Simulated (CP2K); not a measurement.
# F2 (fluorine) at MP2/cc-pVTZ

Aim: the vertical ionisation energy of F2 (fluorine) at MP2/cc-pVTZ, from 2 runs. 

The calculation is run with CP2K 2026.2.

4 further runs of the same task are left out: 2 that didn't finish, 2 set aside as unsound or not needed.

**Experimental background.**

The values below, for gaseous F₂ in its electronic ground state, are compiled in reference works and serve as a guide rather than as fine tests. The bond dissociation energy is given as 37.8 kcal/mol at 298 K [1], 156 kJ/mol [3] and 1.66 eV [2]. The last exceeds the usual zero-kelvin value of 1.60 eV by about the zero-point energy. A static calculation without spin–orbit coupling gives a well deeper than the zero-kelvin dissociation energy by about 0.09 eV: some 0.06 eV is zero-point energy, and 0.03 eV comes from the spin–orbit lowering of the two separated atoms. The dissociation enthalpy at 298 K lies about 0.04 eV above the zero-kelvin value.

The equilibrium bond length is 1.4119 Å from Raman spectroscopy [4], also listed as 1.41 Å [2]. An old value of 1.435 Å [5] is too long. The rotational constant, 0.89 cm⁻¹ [9], agrees with the shorter distance; the longer one would give about 0.86 cm⁻¹.

For the stretching vibration, the harmonic constant is 916.6 cm⁻¹ [2], and this is the number to set beside a harmonic calculation. An older value of 892 cm⁻¹ [8] lies near the observed fundamental, which anharmonicity places some 20 cm⁻¹ below the harmonic constant.

The first ionisation energy is 15.686 eV [2] or, rounded, 15.7 eV [6]; an old value of 15.83 eV [7] is high against the usual 15.7 eV. The electron affinity is 2.96 eV [10], an older value slightly below the usual 3.0–3.1 eV. It is to be compared with a calculation in which the anion is relaxed to its own, much longer bond length. The polarizability volume is 1.3 Å³ [11], a rounded older value.

Sources

[1] a printed reference work, on bond dissociation energies of gaseous molecules
[2] a printed reference work, on atomic polarizabilities and spectroscopic constants of diatomic molecules
[3] a printed reference work, on preparation and properties of halogen fluorides
[4] a printed reference work, on bond lengths and angles of gas-phase inorganic molecules
[5] a printed reference work, on semiempirical orbital calculations compared with observed diatomic molecules
[6] a printed reference work, on Hartree-Fock wave functions of diatomic molecules
[7] a printed reference work, on ionisation energies of atoms and small molecules
[8] a printed reference work, on real-space finite-difference calculations of diatomic molecules
[9] a printed reference work, on rotational energy levels and spectroscopy of linear molecules
[10] a printed reference work, on molecular dipole moments, polarizabilities and electron affinities
[11] a printed reference work, on intermolecular forces, dipole moments and molecular polarizabilities

The runs below aren't set against these values.

**1. The molecule**

The species is F2 (2 atoms), meant as a singlet with charge 0. SMILES: `FF`. The coordinates come from a PBE0-D4/def2-TZVP relaxation.

Bond lengths: F1–F2 1.376 Å.

**2. The energy at MP2/cc-pVTZ**

run.inp

```
&GLOBAL
  PROJECT_NAME run
  RUN_TYPE ENERGY
  PRINT_LEVEL MEDIUM
&END
&FORCE_EVAL
  METHOD QS
  &DFT
    BASIS_SET_FILE_NAME ./cc_pvtz.basis
    POTENTIAL_FILE_NAME POTENTIAL
    &QS
      METHOD GAPW
      EPS_DEFAULT 1.0E-10
    &END
    ! real-space grids
    &MGRID
      CUTOFF 280
      REL_CUTOFF 50
      NGRIDS 4
    &END
    &POISSON
      PERIODIC NONE
      POISSON_SOLVER MULTIPOLE
    &END
    ! self-consistent field
    &SCF
      SCF_GUESS ATOMIC
      EPS_SCF 1.0E-07
      MAX_SCF 150
      ADDED_MOS 10
      &DIAGONALIZATION
        ALGORITHM STANDARD
      &END
      &MIXING
        METHOD DIRECT_P_MIXING
        ALPHA 0.4
      &END
    &END
    ! functional
    &XC
      &XC_FUNCTIONAL NONE
      &END
      ! exact exchange
      &HF
        FRACTION 1
        &SCREENING
          EPS_SCHWARZ 1.0E-10
        &END
        &MEMORY
          MAX_MEMORY 1050
        &END
      &END
      ! correlation from orbitals
      &WF_CORRELATION
        &MP2
          METHOD DIRECT_CANONICAL
        &END
        MEMORY 900
      &END
    &END
    &PRINT
      &MOMENTS
        PERIODIC F
        REFERENCE COM
        MAX_MOMENT 1
      &END
      &MO ON
        ENERGIES T
        OCCUPATION_NUMBERS T
        NDIGITS 6
        &EACH
          QS_SCF 0
        &END
        ADD_LAST NUMERIC
      &END
      &LOWDIN ON
      &END
      &HIRSHFELD OFF
      &END
    &END
  &END
  &SUBSYS
    ! box in angstrom
    &CELL
      ABC 8.2 7.4 7.6
      PERIODIC NONE
    &END
    &COORD
      F     -0.583900     0.212400    -0.295000
      F      0.583900    -0.212400     0.295000
    &END
    &TOPOLOGY
      &CENTER_COORDINATES
      &END
    &END
    &KIND F
      BASIS_SET cc-pVTZ
      POTENTIAL ALL
      LEBEDEV_GRID 194
      RADIAL_GRID 100
    &END
  &END
&END
```

Started as:

```sh
$ OMP_NUM_THREADS=1 cp2k.psmp run.inp > run.out
```

The program printed:

```text
CP2K| version string:                                       CP2K version 2026.2
 CP2K| Input file name                                                   run.inp

 GLOBAL| Basis set file name                                     ./cc_pvtz.basis
 GLOBAL| Potential file name                                           POTENTIAL
 GLOBAL| Coordinate file name                                      __STD_INPUT__
 GLOBAL| Method name                                                        CP2K
 GLOBAL| Project name                                                        run
 GLOBAL| Run type                                                         ENERGY
 GLOBAL| FFT library                                                       FFTW3
 GLOBAL| Diagonalization library                                       ScaLAPACK
 GLOBAL| Global print level                                               MEDIUM
 GLOBAL| Total number of message passing processes                             1
 GLOBAL| Number of threads for this process                                    1
 GLOBAL| CPU model name                                                  UNKNOWN

 CELL| Volume [angstrom^3]:                                           461.168000
 CELL| Vector a [angstrom]:       8.200     0.000     0.000   |a| =     8.200000
 CELL| Vector b [angstrom]:       0.000     7.400     0.000   |b| =     7.400000
 CELL| Vector c [angstrom]:       0.000     0.000     7.600   |c| =     7.600000
 CELL| Angle (b,c), alpha [degree]:                                    90.000000
 CELL| Angle (a,c), beta  [degree]:                                    90.000000
 CELL| Angle (a,b), gamma [degree]:                                    90.000000
 CELL| Numerically orthorhombic:                                             YES
 CELL| Periodicity                                                          NONE

 GENERATE|  Preliminary Number of Bonds generated:                             0
 GENERATE|  Achieved consistency in connectivity generation.

 PW_GRID| Information for grid number                                          1
 PW_GRID| Cutoff [a.u.]                                                     47.4
 PW_GRID| spherical cutoff:                                                   NO
 PW_GRID|   Bounds   1              0      49                Points:          50
 PW_GRID|   Bounds   2              0      49                Points:          50
 PW_GRID|   Bounds   3              0      49                Points:          50
 PW_GRID| Volume element (a.u.^3)  0.2490E-01     Volume (a.u.^3)      3112.1160
 PW_GRID| Grid span                                                    HALFSPACE

 DFT| Spin restricted Kohn-Sham (RKS) calculation                            RKS
 DFT| Multiplicity                                                             1
 DFT| Number of spin states                                                    1
 DFT| Charge                                                                   0
 DFT| Self-interaction correction (SIC)                                       NO
 DFT| Cutoffs: density                                              1.000000E-10
 DFT|          gradient                                             1.000000E-10
 DFT|          tau                                                  1.000000E-10
 DFT|          cutoff_smoothing_range                               0.000000E+00
 DFT| XC density smoothing                                                  NONE
 DFT| XC derivatives                                                          PW

 FUNCTIONAL| NO EXCHANGE-CORRELATION FUNCTIONAL USED.

 QS| Method:                                                                GAPW
 QS| Density plane wave grid type                        NON-SPHERICAL FULLSPACE
 QS| Number of grid levels:                                                    4
 QS| Density cutoff [a.u.]:                                                140.0
 QS| Multi grid cutoff [a.u.]: 1) grid level                               140.0
 QS|                           2) grid level                                46.7
 QS|                           3) grid level                                15.6
 QS|                           4) grid level                                 5.2
 QS| Grid level progression factor:                                          3.0
 QS| Relative density cutoff [a.u.]:                                        25.0
 QS| Interaction thresholds: eps_pgf_orb:                                1.0E-05
 QS|                         eps_filter_matrix:                          0.0E+00
 QS|                         eps_core_charge:                            1.0E-12
 QS|                         eps_rho_gspace:                             1.0E-10
 QS|                         eps_rho_rspace:                             1.0E-10
 QS|                         eps_gvg_rspace:                             1.0E-05
 QS|                         eps_ppl:                                    1.0E-02
 QS|                         eps_ppnl:                                   1.0E-07
 QS| GAPW|      One center basis from orbital basis primitives
 QS| GAPW|                   eps_fit:                                    1.0E-04
 QS| GAPW|                   eps_iso:                                    1.0E-12
 QS| GAPW|                   eps_svd:                                    1.0E-08
 QS| GAPW|                   eps_cpc:                                    1.0E-10
 QS| GAPW|   atom-r-grid: quadrature:                                     GC_LOG
 QS| GAPW|      atom-s-grid:  max l :                                          6
 QS| GAPW|      max_l_rho0 :                                                   2

 ATOMIC KIND INFORMATION
[... 145 lines left out ...]
                  Iteration          Convergence                     Energy [au]
[... 7 lines left out ...]
 Energy components [Hartree]           Total Energy ::          -99.083052870535
                                        Band Energy ::          -52.518113969045
                                     Kinetic Energy ::           98.727059172521
                                   Potential Energy ::         -197.810112043056
[... 1 line left out ...]
                                        Core Energy ::         -139.084480453723
                                          XC Energy ::           -9.634734838121
                                     Coulomb Energy ::           49.636162421309
[... 22 lines left out ...]
  Step     Update method      Time    Convergence         Total energy    Change
[... 1 line left out ...]
  Decoupling Energy:                                              -0.0000000016
[... 2 lines left out ...]
  Decoupling Energy:                                               0.0000000009
[... 1 line left out ...]
  Decoupling Energy:                                               0.0000000024
[... 1 line left out ...]
  Decoupling Energy:                                               0.0000000033
[... 1 line left out ...]
  Decoupling Energy:                                               0.0000000037
[... 1 line left out ...]
  Decoupling Energy:                                               0.0000000040
[... 1 line left out ...]
  Decoupling Energy:                                               0.0000000042
[... 1 line left out ...]
  Decoupling Energy:                                               0.0000000042
[... 1 line left out ...]
  Decoupling Energy:                                               0.0000000042
[... 1 line left out ...]
  Decoupling Energy:                                               0.0000000042
[... 1 line left out ...]
  Decoupling Energy:                                               0.0000000042
[... 1 line left out ...]
  Decoupling Energy:                                               0.0000000042
[... 1 line left out ...]
  Decoupling Energy:                                               0.0000000042
    13 DIIS/Diag.  0.13E-06    0.1     0.00000010      -198.7561015288 -2.22E-12
  Decoupling Energy:                                               0.0000000042
    14 DIIS/Diag.  0.26E-07    0.1     0.00000001      -198.7561015288 -5.68E-14

  *** SCF run converged in    14 steps ***

  Electronic density on regular grids:        -13.7183717380        4.2816282620
  Core density on regular grids:               18.0000000000        0.0000000000
  Hard and soft densities (Lebedev):          -19.0248694710      -14.7432417065
  Total Rho_soft + Rho1_hard - Rho1_soft      -17.9999995025
  Total charge density (r-space):               0.0000004975
  Total Rho_soft + Rho0_soft (g-space):         0.0000003598

  Overlap energy of the core charge distribution:               0.00000000000000
  Self energy of the core charge distribution:               -209.12677936959636
  Core Hamiltonian energy:                                     -9.88785691247340
  Hartree energy:                                              28.76827224890508
  Exchange-correlation energy:                                  0.00000000000000
  Hartree-Fock Exchange energy:                               -19.98308728240971

  GAPW| Exc from hard and soft atomic rho1:                     0.00000000000000
  GAPW| local Eh = 1 center integrals:                         11.47334978674775

  Total energy:                                              -198.75610152882666

 MO| EIGENVALUES AND OCCUPATION NUMBERS
 MO|
 MO|  Index      Eigenvalue [a.u.]        Eigenvalue [eV]             Occupation
 MO|      1             -26.425229            -719.067043               2.000000
 MO|      2             -26.424974            -719.060100               2.000000
 MO|      3              -1.783284             -48.525623               2.000000
[... 15 lines of this table left out ...]
 MO|     19               1.882278              51.219401               0.000000
 MO| Sum:                                                              18.000000
 MO| E(Fermi):           -0.657215 a.u.        -17.883742 eV
 MO| Band gap:            0.780984 a.u.         21.251654 eV

 !-----------------------------------------------------------------------------!
                     Mulliken Population Analysis

 #  Atom  Element  Kind  Atomic population                           Net charge
       1     F        1          9.000000                              0.000000
       2     F        1          9.000000                             -0.000000
 # Total charge                             18.000000                  0.000000

 !-----------------------------------------------------------------------------!

 LOWDIN POPULATION ANALYSIS

 #  Atom  Element  Kind  Atomic population                           Net charge
       1     F        1          9.000000                              0.000000
       2     F        1          9.000000                             -0.000000
 # Total charge                             18.000000                  0.000000

 ELECTRIC/MAGNETIC MOMENTS
  Reference Point [Bohr]              7.74787714      6.99198669      7.18095930
  Charges
    Electronic=    -18.00000000    Core=    18.00000000    Total=     0.00000000
  Dipoles are based on the traditional operator.
  Dipole moment [Debye]
    X= -0.4557941E-11 Y=  0.1239381E-11 Z= -0.1930183E-11  Total=      0.0000000

 MP2 section
 -----------

  Used number of processes per group:                                          1
  Maximum allowed memory usage per MPI process:                       900.00 MiB
  Available memory per MPI process for MP2:                           340.00 MiB

  Canonical Direct Methods:
  Maximum used batch size:                                                     9
  Number of integral recomputations:                                           1

  Total MP2 Time=                                                       2.166805
  MP2 Coulomb Energy =                                         -0.40579929601871
  MP2 Exchange Energy =                                         0.26842653561257
  MP2 Energy SO component (singlet) =                          -0.40579929601871
  MP2 Energy SS component (triplet) =                          -0.13737276040614
  Scaling factor SO                 =                           1.00000000000000
  Scaling factor SS                 =                           1.00000000000000
  Second order perturbation energy  =                          -0.54317205642485

 ENERGY| Total FORCE_EVAL ( QS ) energy [hartree]           -199.299273585251512

 MEMORY| Estimated peak process memory [MiB]                                 340

 -------------------------------------------------------------------------------
 ----                             MULTIGRID INFO                            ----
 -------------------------------------------------------------------------------
 count for grid        1:          13723          cutoff [a.u.]          140.00
 count for grid        2:            927          cutoff [a.u.]           46.67
 count for grid        3:            236          cutoff [a.u.]           15.56
 count for grid        4:              0          cutoff [a.u.]            5.19
 total gridlevel count  :          14886

 -------------------------------------------------------------------------------
 -                                                                             -
 -                                T I M I N G                                  -
 -                                                                             -
 -------------------------------------------------------------------------------
 SUBROUTINE                       CALLS  ASD         SELF TIME        TOTAL TIME
                                MAXIMUM       AVERAGE  MAXIMUM  AVERAGE  MAXIMUM
 CP2K                                 1  1.0    0.008    0.008    7.154    7.154
 qs_energies                          1  2.0    0.000    0.000    6.972    6.972
 scf_env_do_scf                       1  3.0    0.000    0.000    4.722    4.722
 scf_env_do_scf_inner_loop           14  4.0    0.001    0.001    4.722    4.722
 qs_ks_update_qs_env                 14  5.0    0.000    0.000    4.101    4.101
 rebuild_ks_matrix                   14  6.0    0.000    0.000    4.100    4.100
 qs_ks_build_kohn_sham_matrix        14  7.0    0.002    0.002    4.100    4.100
 hfx_ks_matrix                       14  8.0    0.000    0.000    2.831    2.831
 integrate_four_center               14  9.0    0.003    0.003    2.830    2.830
 integrate_four_center_main          14 10.0    0.002    0.002    2.475    2.475
 integrate_four_center_bin           14 11.0    2.473    2.473    2.473    2.473
 mp2_main                             1  3.0    0.001    0.001    2.169    2.169
 mp2_direct_energy                    1  4.0    0.000    0.000    2.166    2.166
 mp2_canonical_direct_single_ba       1  5.0    2.151    2.151    2.166    2.166
 fft_wrap_pw1pw2                    159  9.3    0.002    0.002    1.246    1.246
 -------------------------------------------------------------------------------

 -------------------------------------------------------------------------------
```

It took 7.5 s on 1 thread of Arm Neoverse V1, shared host; peak memory 0.33 GiB.

[end of part 1 of 2]
